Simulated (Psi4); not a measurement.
# As2 (SMILES [As]#[As]): FT97/def2-QZVPP (density fitting)

Aim: the energy change on altering one bond length of As2 at FT97/def2-QZVPP (density fitting), from 2 runs. 

The calculation is run with Psi4 1.11.

**What is known from experiment.**

The values describe the free arsenic dimer and come from reference works. For the ground state, X ¹Σg⁺, the compiled equilibrium bond length is 2.103 Å [1] and the compiled harmonic frequency ωe is 429.6 cm⁻¹ [1]. Both refer to the minimum of the potential curve, so a computed bond length and harmonic frequency can be set directly beside them.

The dissociation energy is given as 3.96 eV [1], 91 kcal/mol [3] and 91.6 kcal/mol [4], the last being an old compiled value. The three agree to within 1 kcal/mol, but reference works often draw on the same measurements, so this need not be independent confirmation. The energy is that of breaking the whole triple bond, and the separated atoms have to be computed in their spin-polarised quartet ground state.

The first ionisation potential is compiled as 9.69 eV [2]. It is a difference in total energy between cation and molecule, not an orbital energy.

The enthalpy of formation of the gas from the elements is listed as 53.30 kcal/mol at 0 K [5] and 53.1 kcal/mol at 298.15 K [5]. These are old values and later evaluations are lower, so neither is a sound benchmark. The comparison would also test the description of solid arsenic, the reference state, as much as that of the molecule.

Sources

[1] a printed reference work, on molecular orbitals and spectroscopic parameters of dimers
[2] a printed reference work, on ionic radii, ionisation potentials and electron affinities
[3] a printed reference work, on polar covalent bond energies of small molecules
[4] a printed reference work, on covalent bond energies and electronegativity of elements
[5] a printed reference work, on standard thermochemical data for arsenic and barium compounds

The runs below aren't set against these values.

**1. The system as given**

The species is As2 (2 atoms), meant as a singlet with charge 0. SMILES: `[As]#[As]`. Geometry: a GFN2-xTB relaxation, a rough one for these elements and not checked as a minimum.

Bond lengths: As1–As2 2.094 Å.

**2. The charge distribution at FT97/def2-QZVPP (density fitting)**

Input file calc.dat:

```
memory 1600 MB

molecule {
  As     0.00000000     0.00000000     0.00000000
  As     0.00000000     0.00000000     3.95702981
  units bohr
}

set {
  basis def2-QZVPP
}

result, w = energy("ft97", return_wfn=True)
oeprop(w, "MULTIPOLE(3)", "WIBERG_LOWDIN_INDICES", "DIPOLE", "QUADRUPOLE", "ESP_AT_NUCLEI", title="FT97")
```

Run with:

```sh
$ psi4 -n 1 calc.dat calc.out
```

calc.out:

```text
[...]
  Running in d2h symmetry.
[...]
  Nuclear repulsion =  275.206418017861665
[...]
  Multiplicity = 1
[...]
  Nalpha       = 33
  Nbeta        = 33
[...]
    Number of basis functions: 178
[...]
   @DF-RKS iter   1: -4469.03132380548141   -3.04362e+00   7.60633e-02 ADIIS/DIIS
[...]
   @DF-RKS iter   8: -4472.06567476563578   -2.70614e-07   7.00856e-07 DIIS
[...]
    Orbital Energies [Eh]
    ---------------------
    Doubly Occupied:
       1B1u -424.323683     1Ag  -424.323683     2B1u  -53.207605
       2Ag   -53.207604     1B3g  -47.551849     1B2g  -47.551849
       1B2u  -47.551849     1B3u  -47.551849     3B1u  -47.549712
       3Ag   -47.549712     4Ag    -6.750190     4B1u   -6.750039
       2B2u   -4.843438     2B3u   -4.843438     2B3g   -4.843341
       2B2g   -4.843341     5Ag    -4.839143     5B1u   -4.837898
       6Ag    -1.515542     1B1g   -1.512040     7Ag    -1.512020
       1Au    -1.511375     6B1u   -1.511355     3B2u   -1.511170
       3B3u   -1.511170     3B3g   -1.505505     3B2g   -1.505505
       7B1u   -1.500822     8Ag    -0.607133     8B1u   -0.440663
       9Ag    -0.246591     4B2u   -0.239088     4B3u   -0.239088
[...]
  @DF-RKS Final Energy: -4472.06567476563578
   => Energetics <=
    Nuclear Repulsion Energy =            275.2064180178616652
    One-Electron Energy =               -6777.9755258519762720
    Two-Electron Energy =                2196.9729048041458555
    DFT Exchange-Correlation Energy =    -166.2694717356657748
    Empirical Dispersion Energy =           0.0000000000000000
    VV10 Nonlocal Energy =                  0.0000000000000000
    Total Energy =                      -4472.0656747656357766
[...]
 Multipole Moments:
 ------------------------------------------------------------------------------------
     Multipole            Electronic (a.u.)      Nuclear  (a.u.)        Total (a.u.)
 ------------------------------------------------------------------------------------
 L = 1.  Multiply by 2.5417464519 to convert [e a0] to [Debye]
 Dipole X            :          0.0000000            0.0000000            0.0000000
 Dipole Y            :          0.0000000            0.0000000            0.0000000
 Dipole Z            :          0.0000000            0.0000000            0.0000000
 Magnitude           :                                                    0.0000000
 L = 2.  Multiply by 1.3450342976 to convert [e a0^2] to [Debye ang]
 Quadrupole XX       :        -26.2957237            0.0000000          -26.2957237
 Quadrupole XY       :          0.0000000            0.0000000            0.0000000
[...]
```

Run time: 6 s. Hardware: 1 thread of AMD EPYC 7B13 (Zen 3), shared host; peak memory 0.55 GiB.

**3. The distorted shape, same level**

Input file as2.json:

```json
{
 "schema_name": "qcschema_input",
 "schema_version": 1,
 "molecule": {
  "schema_name": "qcschema_molecule",
  "schema_version": 2,
  "symbols": ["As", "As"],
  "geometry": [0.0, 0.0, -2.76982827, 0.0, 0.0, 3.95702981],
  "molecular_charge": 0,
  "molecular_multiplicity": 1
 },
 "driver": "energy",
 "model": {
  "method": "ft97",
  "basis": "def2-QZVPP"
 },
 "keywords": {
  "reference": "rks",
  "scf_properties": ["MULTIPOLE(3)", "WIBERG_LOWDIN_INDICES", "DIPOLE", "QUADRUPOLE", "ESP_AT_NUCLEI"]
 }
}
```

Run with:

```sh
$ psi4 --qcschema as2.json -n 1 --memory 1600MB
```

stdout:

```text
[...]
  Running in d2h symmetry.
[...]
  Nuclear repulsion =  161.888356651639072
[...]
  Multiplicity = 1
[...]
  Nalpha       = 33
  Nbeta        = 33
[...]
    Number of basis functions: 178
[...]
   @DF-RKS iter   1: -4468.86907551960212   -3.44462e+00   7.59066e-02 ADIIS/DIIS
[...]
   @DF-RKS iter   8: -4471.88606267147588   -3.13860e-07   8.15623e-07 DIIS
[...]
    Orbital Energies [Eh]
    ---------------------
    Doubly Occupied:
       1B1u -424.359451     1Ag  -424.359451     2B1u  -53.240312
       2Ag   -53.240312     3B1u  -47.584319     3Ag   -47.584319
       1B3g  -47.584269     1B2g  -47.584269     1B3u  -47.584269
       1B2u  -47.584269     4B1u   -6.779064     4Ag    -6.779062
       2B2g   -4.870683     2B3g   -4.870683     2B3u   -4.870683
       2B2u   -4.870683     5B1u   -4.870529     5Ag    -4.870529
       1B1g   -1.537780     1Au    -1.537779     6Ag    -1.537772
       6B1u   -1.537771     3B3u   -1.537615     3B2u   -1.537615
       7Ag    -1.537611     3B2g   -1.537605     3B3g   -1.537605
       7B1u   -1.537551     8Ag    -0.527245     8B1u   -0.514980
       9Ag    -0.217959     4B3u   -0.200173     4B2u   -0.200173
[...]
  @DF-RKS Final Energy: -4471.88606267147588
   => Energetics <=
    Nuclear Repulsion Energy =            161.8883566516390715
    One-Electron Energy =               -6549.6582889373066791
    Two-Electron Energy =                2081.9344654692931726
    DFT Exchange-Correlation Energy =    -166.0505958551011076
    Empirical Dispersion Energy =           0.0000000000000000
    VV10 Nonlocal Energy =                  0.0000000000000000
    Total Energy =                      -4471.8860626714758837
[...]
 Multipole Moments:
 ------------------------------------------------------------------------------------
     Multipole            Electronic (a.u.)      Nuclear  (a.u.)        Total (a.u.)
 ------------------------------------------------------------------------------------
 L = 1.  Multiply by 2.5417464519 to convert [e a0] to [Debye]
 Dipole X            :          0.0000000            0.0000000            0.0000000
 Dipole Y            :          0.0000000            0.0000000            0.0000000
 Dipole Z            :          0.0000000            0.0000000            0.0000000
 Magnitude           :                                                    0.0000000
 L = 2.  Multiply by 1.3450342976 to convert [e a0^2] to [Debye ang]
 Quadrupole XX       :        -27.7713758            0.0000000          -27.7713758
 Quadrupole XY       :          0.0000000            0.0000000            0.0000000
[...]
```

The result, in JSON:

```text
{
 "driver": "energy",
 "model": {
  "method": "ft97",
  "basis": "def2-QZVPP"
 },
 "success": true,
 "return_result": -4471.886062671476,
 "properties": {
  "calcinfo_nbasis": 178,
  "calcinfo_nmo": 178,
  "calcinfo_nalpha": 33,
  "calcinfo_nbeta": 33,
  "calcinfo_natom": 2,
  "nuclear_repulsion_energy": 161.88835665163907,
  "return_energy": -4471.886062671476,
  "scf_one_electron_energy": -6549.658288937307,
  "scf_two_electron_energy": 2081.934465469293,
  "scf_xc_energy": -166.0505958551011,
  "scf_dipole_moment": [0.0, 0.0, 0.0],
  "scf_total_energy": -4471.886062671476,
  "scf_iterations": 8
 }
}
```

It took 6 s on 1 thread of AMD EPYC 7B13 (Zen 3), shared host; peak memory 0.5 GiB.

**4. Results**

Level: FT97/def2-QZVPP (density fitting).

```
                                                           quantity           value
                                          first shape: total energy  -4472.06567 Eh
                                         first shape: dipole moment          0.00 D
                                           first shape: HOMO energy        -6.51 eV
                                           first shape: LUMO energy        -3.37 eV
                                         first shape: HOMO–LUMO gap         3.14 eV
                                      distorted shape: total energy  -4471.88606 Eh
                                     distorted shape: dipole moment          0.00 D
                                       distorted shape: HOMO energy        -5.45 eV
                                       distorted shape: LUMO energy        -5.04 eV
                                     distorted shape: HOMO–LUMO gap         0.40 eV
energy change with the As1–As2 bond stretched from 2.094 to 3.560 Å        4.887 eV
```

**Reading.** One bond (distorted shape) is far stretched, which a spin-restricted single reference describes badly; a broken-symmetry solution may lie lower. With the As1–As2 bond stretched from 2.094 to 3.560 Å the energy rises by 4.89 eV (472 kJ/mol). The first shape isn't relaxed at this level, so the change isn't measured from a minimum. A restricted reference can't describe the breaking bond well at this length.
